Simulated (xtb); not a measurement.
# GFN2-xTB run of GeCl4 (germanium tetrachloride)

Wanted: a structure relaxation of GeCl4 (germanium tetrachloride). 

The results are computed with xtb 6.7.1 later snapshot.

4 further runs of the same task are left out: 4 set aside as unsound or not needed.

**Experimental background.**

The values below are taken from reference works. For the tetrahedral ($T_d$) molecule in the gas, electron diffraction gives a Ge–Cl bond length of $2.113$ Å [4], and a second compilation of gas-phase structures lists $2.112$ Å [3]; the two entries need not be independent. Vibrational averaging makes such a distance longer than the equilibrium bond length of a static calculation, by a few thousandths of an ångström, which is more than the difference between the entries. The vibrational frequencies of the gas are $396.9$ cm$^{-1}$ for the symmetric stretch $\nu_1$ ($A_1$), $125.0$ cm$^{-1}$ for the bend $\nu_2$ ($E$), $459.1$ cm$^{-1}$ for the antisymmetric stretch $\nu_3$ ($F_2$) and $171.0$ cm$^{-1}$ for the bend $\nu_4$ ($F_2$) [5]. Anharmonicity places the observed stretches a few cm$^{-1}$ below their harmonic values, and each $^{37}$Cl atom in place of $^{35}$Cl lowers $\nu_1$ by roughly 3 cm$^{-1}$, so the decimals are not a fine test of a harmonic calculation for a single isotopologue.

Photoelectron spectroscopy of the gas gives vertical ionisation energies of $12.17 \pm 0.01$ eV for the $1t_1$ orbital, $12.64 \pm 0.02$ eV for $3t_2$, $14.88 \pm 0.01$ eV for $2t_2$ and $18.38 \pm 0.02$ eV for $2a_1$ [1]. These are to be compared with energies of the ion at the geometry of the neutral molecule, not with those of the relaxed ion. The average electric dipole polarizability of the ground state is $15.1 \times 10^{-24}$ cm$^3$ [2]. The standard enthalpy of formation of the gas from the elements is $-118.5$ kcal/mol [6]. The $^{73}$Ge NMR shift is $30.9$ ppm relative to Me$_4$Ge [7], but it is a value for the liquid or a solution, not for the gas, so it includes a medium effect that a calculation on the free molecule leaves out; such a calculation also needs the shielding of that reference compound at the same level of theory.

Sources

[1] a printed reference work, on photoelectron ionization energies of small inorganic molecules
[2] a printed reference work, on average electric dipole polarizabilities of molecules
[3] a printed reference work, on bond lengths and angles of gas-phase molecules
[4] a printed reference work, on gas-phase molecular structures, bond lengths and angles
[5] a printed reference work, on vibrational frequencies of tetrahedral halogeno compounds
[6] a printed reference work, on standard formation enthalpies of inorganic substances
[7] a printed reference work, on NMR chemical shifts of germanium, tin and lead

This is context; the session makes no direct comparison.

## (1) The structure to begin with

The species is GeCl4 (5 atoms), meant as a singlet with charge 0. As SMILES, `[Cl][Ge]([Cl])([Cl])[Cl]`. All atoms were displaced at random from a relaxed shape. The run starts from this shape.

Bond lengths: Cl1–Ge2 2.203 Å, Ge2–Cl3 1.987 Å, Ge2–Cl4 2.186 Å, Ge2–Cl5 2.106 Å. Angles: Cl1–Ge2–Cl3 113.2°, Cl1–Ge2–Cl4 108.2°, Cl1–Ge2–Cl5 107.9°, Cl3–Ge2–Cl4 112.8°, Cl3–Ge2–Cl5 107.8°, Cl4–Ge2–Cl5 106.6°.

## (2) A structure relaxation at GFN2-xTB

The input, .CHRG:

```
0
```

The input, .UHF:

```
0
```

The input, input.xyz:

```xyz
5

Cl    -1.017350    -0.068720     1.937660
Ge     0.057540    -0.096520     0.014680
Cl     1.635840    -1.302950     0.017430
Cl    -1.375120    -0.581280    -1.563320
Cl     0.741640     1.857830    -0.371630
```

On the command line:

```bash
$ xtb input.xyz -o vtight --parallel 1 > run.log 2> xtb.err
```

The log of the run:

```text
* xtb version 6.7.1
[...]
          :  # basis functions                  50          :
[...]
          :  # electrons                        32          :
[...]
          :  Hamiltonian                  GFN2-xTB          :
[...]
          :  net charge                          0          :
          :  unpaired electrons                  0          :
[...]
   *** convergence criteria satisfied after 14 iterations ***
[...]
   *** GEOMETRY OPTIMIZATION CONVERGED AFTER 7 ITERATIONS ***
[...]
   *** convergence criteria satisfied after 3 iterations ***
[...]
         ::                     SUMMARY                     ::
         :::::::::::::::::::::::::::::::::::::::::::::::::::::
         :: total energy             -20.322542071959 Eh    ::
         :: gradient norm              0.000160866402 Eh/a0 ::
         :: HOMO-LUMO gap              5.029959090933 eV    ::
         ::.................................................::
         :: SCC energy               -20.332569697528 Eh    ::
         :: -> isotropic ES           -0.007626347558 Eh    ::
         :: -> anisotropic ES          0.000836444885 Eh    ::
         :: -> anisotropic XC          0.001055364357 Eh    ::
         :: -> dispersion             -0.006846080227 Eh    ::
         :: repulsion energy           0.010027625569 Eh    ::
         :: add. restraining           0.000000000000 Eh    ::
         :: total charge              -0.000000000000 e     ::
         :::::::::::::::::::::::::::::::::::::::::::::::::::::
[...]
        16        2.0000           -0.4585003             -12.4764 (HOMO)
        17                         -0.2736527              -7.4465 (LUMO)
[...]
     #   Z          covCN         q      C6AA      α(0)
     1  17          0.817    -0.087   101.771    15.433
     2  32          3.263     0.349   185.844    25.525
     3  17          0.817    -0.087   101.773    15.433
     4  17          0.817    -0.087   101.773    15.433
     5  17          0.817    -0.087   101.781    15.433
[...]
     #   Z sym  total        # sym  WBO       # sym  WBO       # sym  WBO
 ---------------------------------------------------------------------------
     1  17      1.408 --     2      1.095     3      0.104     5      0.104
                             4      0.104
     2  32      4.380 --     4      1.095     1      1.095     3      1.095
                             5      1.095
     3  17      1.408 --     2      1.095     1      0.104     5      0.104
                             4      0.104
     4  17      1.408 --     2      1.095     1      0.104     3      0.104
                             5      0.104
     5  17      1.407 --     2      1.095     1      0.104     3      0.104
                             4      0.104
 ---------------------------------------------------------------------------
[...]
molecular dipole:
                 x           y           z       tot (Debye)
 q only:       -0.000      -0.001       0.001
   full:       -0.000      -0.001       0.001       0.003
molecular quadrupole (traceless):
[...]
          | TOTAL ENERGY              -20.322542071959 Eh   |
          | GRADIENT NORM               0.000160866402 Eh/α |
          | HOMO-LUMO GAP               5.029959090933 eV   |
           -------------------------------------------------
[...]
```

Standard error:

```text
normal termination of xtb
```

Wall time 0.066 s (1 thread of Arm Neoverse V2, shared host).

The path in brief:

```
step  energy from the first frame kept (eV)
   0                                 0.0000
   1                                -0.1722
   2                                -0.1761
   3                                -0.1819
   4                                -0.1819
   5                                -0.1820
   6                                -0.1820
```

After the run. Bond lengths: Cl1–Ge2 2.127 Å, Ge2–Cl3 2.127 Å, Ge2–Cl4 2.127 Å, Ge2–Cl5 2.128 Å. Angles: Cl1–Ge2–Cl3 109.5°, Cl1–Ge2–Cl4 109.5°, Cl1–Ge2–Cl5 109.5°, Cl3–Ge2–Cl4 109.5°, Cl3–Ge2–Cl5 109.4°, Cl4–Ge2–Cl5 109.5°.

## (3) Outcome

At GFN2-xTB:

```
                      quantity          value
       total energy at the end   -20.32254 Eh
                 dipole moment         0.00 D
                   HOMO energy      -12.48 eV
                   LUMO energy       -7.45 eV
                 HOMO–LUMO gap        5.03 eV
             dispersion energy  -17.97 kJ/mol
mean polarisability (D4 model)     87.3 bohr³
```

At the final geometry: Bond lengths: Cl1–Ge2 2.127 Å, Ge2–Cl3 2.127 Å, Ge2–Cl4 2.127 Å, Ge2–Cl5 2.128 Å. Angles: Cl1–Ge2–Cl3 109.5°, Cl1–Ge2–Cl4 109.5°, Cl1–Ge2–Cl5 109.5°, Cl3–Ge2–Cl4 109.5°, Cl3–Ge2–Cl5 109.4°, Cl4–Ge2–Cl5 109.5°. The optimisation took 7 steps and changed the energy by -0.182 eV.
